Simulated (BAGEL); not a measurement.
**PF3 (SMILES FP(F)F), step by step**

Aim: a single-point energy (HF/cc-pVDZ), then the energy (NEVPT2(2,2)/cc-pVDZ), then the energy (CASPT2(2,2)/cc-pVDZ) of PF3. 

Program for the calculation: BAGEL 1.2.2.

**What is known from experiment.**

These values describe the free PF₃ molecule in the gas phase, a pyramidal symmetric top, and all come from reference works. The rotational constant for the axes perpendicular to the symmetry axis (A = B) is 7819.9 MHz, compiled from rotational spectroscopy [5]. Another compilation gives 0.260847 cm⁻¹ [4], which on conversion agrees to about 0.1 MHz.

All four fundamentals appear in two compilations each. The symmetric stretch ν₁ (A₁) is put at 893.2 cm⁻¹ [2] and 892 cm⁻¹ [3], and the symmetric bend ν₂ (A₁) at 486.5 cm⁻¹ [2] and 487 cm⁻¹ [3]. The degenerate stretch ν₃ (E) is put at 858.4 cm⁻¹ [2] and 860 cm⁻¹ [1], and the degenerate bend ν₄ (E) at 345.6 cm⁻¹ [2] and 344 cm⁻¹ [1]. Within each pair the difference is below 2 cm⁻¹. Because these are observed fundamentals, harmonic wavenumbers calculated for the static molecule should lie higher, by roughly 10 cm⁻¹ for the stretches.

The dipole moment is given as 1.03 D [9] and 1.0 D [7]. For the geometry, one work gives a P–F length of 157 pm and an F–P–F angle of 97.7° [6]. Another gives a length of 1.56 Å, from gas electron diffraction or microwave work [8].

The first ionisation energy is 12.30 eV [13]. This matches the vertical energy usually reported for PF₃; the adiabatic energy is lower. The electron affinity is given as −1 eV [13], the negative sign meaning that the anion lies above the neutral molecule and a free electron.

The enthalpy of formation is less settled. The standard value for the gas is given as −958.4 kJ/mol [10], whereas other compilations have about −919 kJ/mol. A value of −944.8 kJ/mol, derived from the reaction of CaF₂ with PCl₃ [12], is 13.6 kJ/mol less negative than the first. An older value for the ideal gas, formed from the elements at 0 K, is −224.0 ± 0.9 kcal/mol [11]. Any comparison must use the same reference form of phosphorus, since red phosphorus lies below white by roughly 18 kJ/mol per mole of atoms.

Three geometric values are doubtful. A P–F length of 1.54 Å [7] is an old value and is short against the usual 1.57 Å. The accompanying F–P–F angle of 104° [7] is also old and is clearly too wide, the usual angle being about 97.8°. An angle of 96.9°, from gas electron diffraction or microwave work [8], is much closer but still slightly low, and later gas-phase work favours the larger angle.

Sources

[1] a printed reference work, on vibrational frequencies and rotational constants of small molecules
[2] a printed reference work, on vibrational frequencies of pyramidal inorganic molecules and ions
[3] a printed reference work, on rotational constants, vibrational frequencies and rotation barriers of molecules
[4] a printed reference work, on rotational constants and geometries of four-atomic molecules
[5] a printed reference work, on rotational energy levels of symmetric rotor molecules
[6] a printed reference work, on bonding and geometry of period 3 fluorides
[7] a printed reference work, on dipole moments and bond data of small molecules
[8] a printed reference work, on shapes of AB3 molecules and bond angles
[9] a printed reference work, on dielectric and dipole properties of inorganic substances
[10] a printed reference work, on standard thermodynamic properties of inorganic substances
[11] a printed reference work, on enthalpies of formation of small gas molecules
[12] a printed reference work, on thermochemistry and electrode potentials of phosphorus compounds
[13] a printed reference work, on absolute electronegativity and hardness of atoms and ligands

The runs below aren't set against these values.

**1. The system as given**

PF3 has 4 atoms, charge 0, and is taken as a singlet. SMILES: `FP(F)F`. The coordinates come from a PBE0-D4/def2-TZVP relaxation.

Bond lengths: F1–P2 1.572 Å, P2–F3 1.572 Å, P2–F4 1.572 Å. Angles: F1–P2–F3 97.6°, F1–P2–F4 97.6°, F3–P2–F4 97.6°.

**2. The energy at HF/cc-pVDZ (density fitting with svp-jkfit) (run 1)**

File calc.json:

```json
{ "bagel": [

{
  "title": "molecule",
  "basis": "cc-pvdz.json",
  "df_basis": "svp-jkfit",
  "geometry": [
    { "atom": "F", "xyz": [  1.57676102, -1.25329093,  1.65260329 ] },
    { "atom": "P", "xyz": [ -0.56221998,  0.59448327,  0.74137735 ] },
    { "atom": "F", "xyz": [ -2.00672663, -1.31621881, -1.01455616 ] },
    { "atom": "F", "xyz": [  0.99210622,  1.97514175, -1.37950007 ] }
  ]
},
{
  "title": "hf"
},
{
  "title": "print",
  "file": "orbitals.molden",
  "orbitals": true
}

]}
```

The basis set cc-pVDZ is read from a file made from the Basis Set Exchange's data (not shown).

The run is started by

```console
$ BAGEL_NUM_THREADS=1 BAGEL calc.json > calc.out
```

The log of the run:

```text
* using 1 threads per process

  ===============================================================
  ===============================================================

  *** Geometry ***

  { "atom" : "F", "xyz" : [      1.576761,     -1.253291,      1.652603 ] },
  { "atom" : "P", "xyz" : [     -0.562220,      0.594483,      0.741377 ] },
  { "atom" : "F", "xyz" : [     -2.006727,     -1.316219,     -1.014556 ] },
  { "atom" : "F", "xyz" : [      0.992106,      1.975142,     -1.379500 ] },

  Number of auxiliary basis functions:      359

  Since a DF basis is specified, we compute 2- and 3-index integrals:
    o Being stored without compression. Storage requirement is 0.010 GB

  Number of basis functions:       60
  Number of electrons      :       42

    * METHOD: MOLECULE                             0.10

  *** RHF ***

  === Nuclear Repulsion ===
   190.7609726465

      * DIIS with orbital gradients will be used.

  === RHF iteration (cc-pvdz.json) ===
      0       -638.86377118          0.02474700           0.03
      1       -639.03387098          0.01614619           0.03
      2       -639.13738861          0.00089315           0.03
      3       -639.13829366          0.00033415           0.03
      4       -639.13840444          0.00007594           0.03
      5       -639.13841308          0.00001075           0.03
      6       -639.13841317          0.00000258           0.03
      7       -639.13841318          0.00000044           0.03
      8       -639.13841318          0.00000018           0.03
      9       -639.13841318          0.00000005           0.03
     10       -639.13841318          0.00000002           0.03
     11       -639.13841318          0.00000001           0.03
    * SCF iteration converged.

    * Permanent dipole moment:
           (    0.312088,    -0.330090,    -0.411769) a.u.

    * METHOD: HF                                   0.40

    * METHOD: PRINT                                0.01

  ===============================================================
```

Run time: 0.62 s. Hardware: 1 thread of Arm Neoverse V1, shared host; peak memory 0.14 GiB.

**3. A single-point energy at NEVPT2(2,2)/cc-pVDZ (density fitting with svp-jkfit) (run 2)**

File input.json:

```json
{ "bagel" : [

{
  "title" : "molecule",
  "basis" : "cc-pvdz.json",
  "df_basis" : "svp-jkfit",
  "geometry" : [
    { "atom" : "F", "xyz" : [  1.57676102, -1.25329093,  1.65260329 ] },
    { "atom" : "P", "xyz" : [ -0.56221998,  0.59448327,  0.74137735 ] },
    { "atom" : "F", "xyz" : [ -2.00672663, -1.31621881, -1.01455616 ] },
    { "atom" : "F", "xyz" : [  0.99210622,  1.97514175, -1.37950007 ] }
  ]
},
{ "title" : "hf" },
{ "title" : "nevpt2", "nstate" : 1, "nact" : 2, "nclosed" : 20, "active" : [9, 22], "maxiter" : 200, "natocc" : "true", "ncore" : 8 },
{ "title" : "print", "file" : "orbitals.molden", "orbitals" : "true" }

]}
```

The basis set cc-pVDZ is read from a file made from the Basis Set Exchange's data (not shown).

The run is started by

```console
$ BAGEL_NUM_THREADS=1 BAGEL input.json > input.out
```

The log of the run:

```text
* using 1 threads per process

  ===============================================================
  ===============================================================

  *** Geometry ***

  { "atom" : "F", "xyz" : [      1.576761,     -1.253291,      1.652603 ] },
  { "atom" : "P", "xyz" : [     -0.562220,      0.594483,      0.741377 ] },
  { "atom" : "F", "xyz" : [     -2.006727,     -1.316219,     -1.014556 ] },
  { "atom" : "F", "xyz" : [      0.992106,      1.975142,     -1.379500 ] },

[... 23 lines left out ...]
    * SCF iteration converged.
[... 1 line left out ...]
    * Permanent dipole moment:
[... 28 lines left out ...]
    * Second-order optimization converged. *
[... 9 lines left out ...]
     * ci vector, state   0, <S^2> = 0.0000
       2.     0.9961762610
       .2    -0.0873662240

  === DF-NEVPT2 calculation ===

    * 3-index integral transformation done
    * assembly done

      NEVPT2 correlation energy:   -0.6428799376      0.07

          (+0)     -0.5375958454
          (+0)'    -0.0500178377
          (+1)     -0.0151462836
          (+1)'    -0.0000000000
          (+2)     -0.0007414983
          (-1)     -0.0346822877
          (-1)'     0.0000000000
          (-2)     -0.0046961849

      NEVPT2 total energy:       -639.7999009050

    * METHOD: NEVPT2                               3.56

    * METHOD: PRINT                                0.01

  ===============================================================
```

Run time: 4.2 s. Hardware: 1 thread of Arm Neoverse V1, shared host; peak memory 0.14 GiB.

**4. A single-point energy at CASPT2(2,2)/cc-pVDZ (density fitting with svp-jkfit) (run 3)**

File calc.json:

```json
{ "bagel" : [

{
  "title" : "molecule",
  "basis" : "cc-pvdz.json",
  "df_basis" : "svp-jkfit",
  "angstrom" : false,
  "geometry" : [
    { "atom" : "F", "xyz" : [     1.57676102,    -1.25329093,     1.65260329 ] },
    { "atom" : "P", "xyz" : [    -0.56221998,     0.59448327,     0.74137735 ] },
    { "atom" : "F", "xyz" : [    -2.00672663,    -1.31621881,    -1.01455616 ] },
    { "atom" : "F", "xyz" : [     0.99210622,     1.97514175,    -1.37950007 ] }
  ]
},

{
  "title" : "hf"
},

{
  "title" : "casscf",
  "nstate" : 1,
  "nact" : 2,
  "nclosed" : 20,
  "active" : [9, 22],
  "maxiter" : 200,
  "natocc" : true
},

{
  "title" : "print",
  "file" : "orbitals.molden",
  "orbitals" : true
},

{
  "title" : "smith",
  "method" : "caspt2",
  "ms" : true,
  "xms" : true,
  "sssr" : true,
  "shift" : 0.2,
  "shift_imag" : true,
  "ncore" : 8
}

]}
```

The basis set cc-pVDZ is read from a file made from the Basis Set Exchange's data (not shown).

The run is started by

```console
$ BAGEL_NUM_THREADS=1 BAGEL calc.json > calc.out
```

The log of the run:

```text
* using 1 threads per process

  ===============================================================
  ===============================================================

  *** Geometry ***

  { "atom" : "F", "xyz" : [      1.576761,     -1.253291,      1.652603 ] },
  { "atom" : "P", "xyz" : [     -0.562220,      0.594483,      0.741377 ] },
  { "atom" : "F", "xyz" : [     -2.006727,     -1.316219,     -1.014556 ] },
  { "atom" : "F", "xyz" : [      0.992106,      1.975142,     -1.379500 ] },

[... 25 lines left out ...]
    * Permanent dipole moment:
[... 37 lines left out ...]
     * ci vector, state   0, <S^2> = 0.0000
[... 21 lines left out ...]
       #      aibj      arbs      arbi      airj      risj      airs      arst      rist         Etot      error   time
[... 8 lines left out ...]
      ------------------------------------------------------------------------------------------------------------------

    * CASPT2 energy : state  0     -639.8053291712
        w/o shift correction       -639.8037150672
        reference weight              0.8725171445

    * METHOD: SMITH                                0.40

  ===============================================================
```

It took 4.5 s on 1 thread of Arm Neoverse V1, shared host; peak memory 0.14 GiB.

**5. Results**

| quantity | value |
| --- | --- |
| run 1, HF/cc-pVDZ: total energy | -639.13841 Eh |
| run 1, HF/cc-pVDZ: dipole moment | 1.56 D |
| run 1, HF/cc-pVDZ: HOMO energy | -12.65 eV |
| run 1, HF/cc-pVDZ: LUMO energy | 4.15 eV |
| run 1, HF/cc-pVDZ: HOMO–LUMO gap | 16.81 eV |
| run 2, NEVPT2(2,2)/cc-pVDZ: total energy | -639.79990 Eh |
| run 3, CASPT2(2,2)/cc-pVDZ: total energy | -639.80533 Eh |
